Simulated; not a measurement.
# ICl (iodine monochloride) at r2SCAN/def2-TZVP (core potential)

What is the vertical singlet–triplet gap of ICl (iodine monochloride) at r2SCAN/def2-TZVP (core potential)? 

Program for the calculation: unnamed code.

34 further runs of the same task are left out: 34 set aside as unsound or not needed.

**Experimental background.**

All values here are compiled ones from reference works and refer to the gas.

Thermochemistry gives a small positive enthalpy of formation from the elements. At 298 K it is 17.5 ± 0.1 kJ/mol [2], and another compilation has a standard value of 4.25 kcal/mol [1], about 18 kJ/mol. At 0 K the values are 19.1 ± 0.1 kJ/mol [2] and 4.574 ± 0.025 kcal/mol [3], which agree within their uncertainties. The reference state of iodine is the crystal, so a calculated formation enthalpy also needs the energy of solid iodine; the dissociation energy avoids this.

For dissociation into atoms, compiled thermochemical data give 49.6 kcal/mol at 298 K [4]. This is slightly low for that temperature, where the usual value is a little over 50 kcal/mol. Other compilations give an experimental bond energy of 50.5 kcal/mol [5] and a dissociation energy of 2.16 eV [6], about 50 kcal/mol. A static calculation without spin-orbit coupling overestimates the dissociation energy by roughly 0.35 eV, mostly because it misses the fine-structure lowering of the free iodine atom, and by a further 0.02 eV or so if zero-point energy is omitted.

Ionisation of the molecule requires 10.088 ± 0.01 eV [2].

For the bond length, a compilation based mainly on molecular spectroscopy gives 2.32 Å [7], and another gives 2.3207 Å [8].

Hyperfine structure in the microwave rotational spectrum gives a ³⁵Cl quadrupole coupling constant, eQq/h, of −82.5 MHz [10]; the same magnitude appears in a second compilation [9]. This is an older result, and later work gives about −86 MHz. For ¹²⁷I the compiled magnitude is 2944 MHz [9], also an old value, with later measurements slightly smaller.

Sources

[1] a printed reference work, on standard formation enthalpies of inorganic substances
[2] a printed reference work, on gas-phase ionization energies and ion thermochemistry of chlorine compounds
[3] a printed reference work, on enthalpies of formation of small gas molecules
[4] a printed reference work, on bond dissociation energies of gaseous molecules
[5] a printed reference work, on polar covalence and bond energies of gaseous halides
[6] a printed reference work, on electron affinities and diatomic molecule dissociation energies
[7] a printed reference work, on bond energies and bond lengths of simple molecules
[8] a printed reference work, on bond force constants and lengths of diatomic molecules
[9] a printed reference work, on nuclear quadrupole coupling in diatomic halides
[10] a printed reference work, on nuclear quadrupole coupling constants and chemical bonding

The runs below aren't set against these values.

**1. The molecule**

ICl has 2 atoms, charge 0, and is taken as a singlet. SMILES: `ClI`. The shape is that of a PBE0-D4/def2-TZVP optimisation.

Bond lengths: Cl1–I2 2.312 Å.

**2. The energy at r2SCAN/def2-TZVP (core potential)**

Input file molecule.yaml:

```yaml
crystal:
  periodic: [false, false, false]
  atoms:
    - {symbol: Cl, position_ang: [-0.000000, 0.000000, -0.002580]}
    - {symbol: I, position_ang: [0.000000, -0.000000, 2.309100]}
basis:
  gaussian:
    orbitals: def2-TZVP
output:
  orbitals: {seedname: orbitals}
hamiltonian:
  xc: r2scan
accuracy: high
```

Run with:

```
$ dft run molecule.yaml --threads 1 --pin off --max-ram 3480MiB --events-out events.jsonl --progress --plain --runs-dir runs
```

The program printed:

```text
Warning: RAYON_NUM_THREADS=1 ignored (pool sized by the plan → 1); use --threads N
Functional definition: r2SCAN
  name "r2SCAN"
  parameter k0 = 0.174
  parameter k1 = 0.065
  parameter a1 = 4.9479
  exchange = r2scan_x(k0 = k0, k1 = k1, a1 = a1)
  correlation = r2scan_c
1343 factors; integrals over basis functions are off by at most 3.2e-9 eV
mean field evaluation 1: about -20625.9752 eV, gradient 1.0e1 eV
mean field evaluation 2: about -20625.4023 eV, gradient 1.7e1 eV
mean field evaluation 4: about -20626.2376 eV, gradient 7.2e-1 eV
mean field evaluation 8: about -20626.2352 eV, gradient 5.2e-2 eV
mean field evaluation 16: about -20626.2352 eV, gradient 8.0e-7 eV
mean field -20626.23518104 eV, -758.0001619388 hartree, gradient 1.9e-8 eV, S^2 0.000000; 0 other end points of the search recorded, 0 dependent functions left out
reference -20626.23518150 eV, -758.0001619559 hartree; 21, 21 occupied and 66, 66 virtual orbitals, 1343 factors
Total energy: -20626.23518150 eV, -758.0001619559 hartree
```

It took 7.5 s on 1 thread of Arm Neoverse V2, shared host; peak memory 0.2 GiB.

**3. The triplet, same level**

Input file molecule.yaml:

```yaml
crystal:
  periodic: [false, false, false]
  atoms:
    - {symbol: Cl, position_ang: [-0.000000, 0.000000, -0.002580]}
    - {symbol: I, position_ang: [0.000000, -0.000000, 2.309100]}
basis:
  gaussian: {orbitals: def2-TZVP}
total_charge: 0
magnetization: {spin_polarized: true, initial_magnetization: 2}
hamiltonian: {xc: {name: r2SCAN}}
accuracy: high
output: {orbitals: {seedname: orbitals}}
```

Run with:

```
$ dft run molecule.yaml --threads 1 --pin off --max-ram 3480MiB --events-out events.jsonl --progress --plain --runs-dir runs
```

The program printed:

```text
Warning: RAYON_NUM_THREADS=1 ignored (pool sized by the plan → 1); use --threads N
Functional definition: r2SCAN
  name "r2SCAN"
  parameter k0 = 0.174
  parameter k1 = 0.065
  parameter a1 = 4.9479
  exchange = r2scan_x(k0 = k0, k1 = k1, a1 = a1)
  correlation = r2scan_c
1343 factors; integrals over basis functions are off by at most 3.2e-9 eV
mean field evaluation 1: about -20623.5926 eV, gradient 1.0e1 eV
mean field evaluation 2: about -20619.5743 eV, gradient 2.7e1 eV
mean field evaluation 4: about -20624.2140 eV, gradient 8.7e-1 eV
mean field evaluation 8: about -20624.2149 eV, gradient 5.2e-2 eV
mean field evaluation 16: about -20624.2149 eV, gradient 4.8e-6 eV
mean field evaluation 32: about -20624.2149 eV, gradient 1.4e-8 eV
mean field -20624.21486962 eV, -757.9259168635 hartree, gradient 7.1e-8 eV, S^2 2.006234; 1 other end points of the search recorded, 0 dependent functions left out
reference -20624.21487220 eV, -757.9259169585 hartree; 22, 20 occupied and 65, 67 virtual orbitals, 1343 factors
Total energy: -20624.21487220 eV, -757.9259169585 hartree
```

Run time: 17 s. Hardware: 1 thread of Arm Neoverse V2, shared host; peak memory 0.29 GiB.

**4. What came out**

At r2SCAN/def2-TZVP (core potential):

| quantity | value |
| --- | --- |
| singlet: total energy | -758.00016 Eh |
| singlet: HOMO energy | -6.88 eV |
| singlet: LUMO energy | -4.25 eV |
| singlet: HOMO–LUMO gap | 2.63 eV |
| triplet: total energy | -757.92592 Eh |
| triplet: HOMO energy (highest over α and β) | -4.85 eV |
| triplet: ⟨S²⟩ | 2.006 |
| vertical energy of the triplet above the singlet | 2.020 eV |

At this shape the triplet lies 2.02 eV (195 kJ/mol) above the singlet.
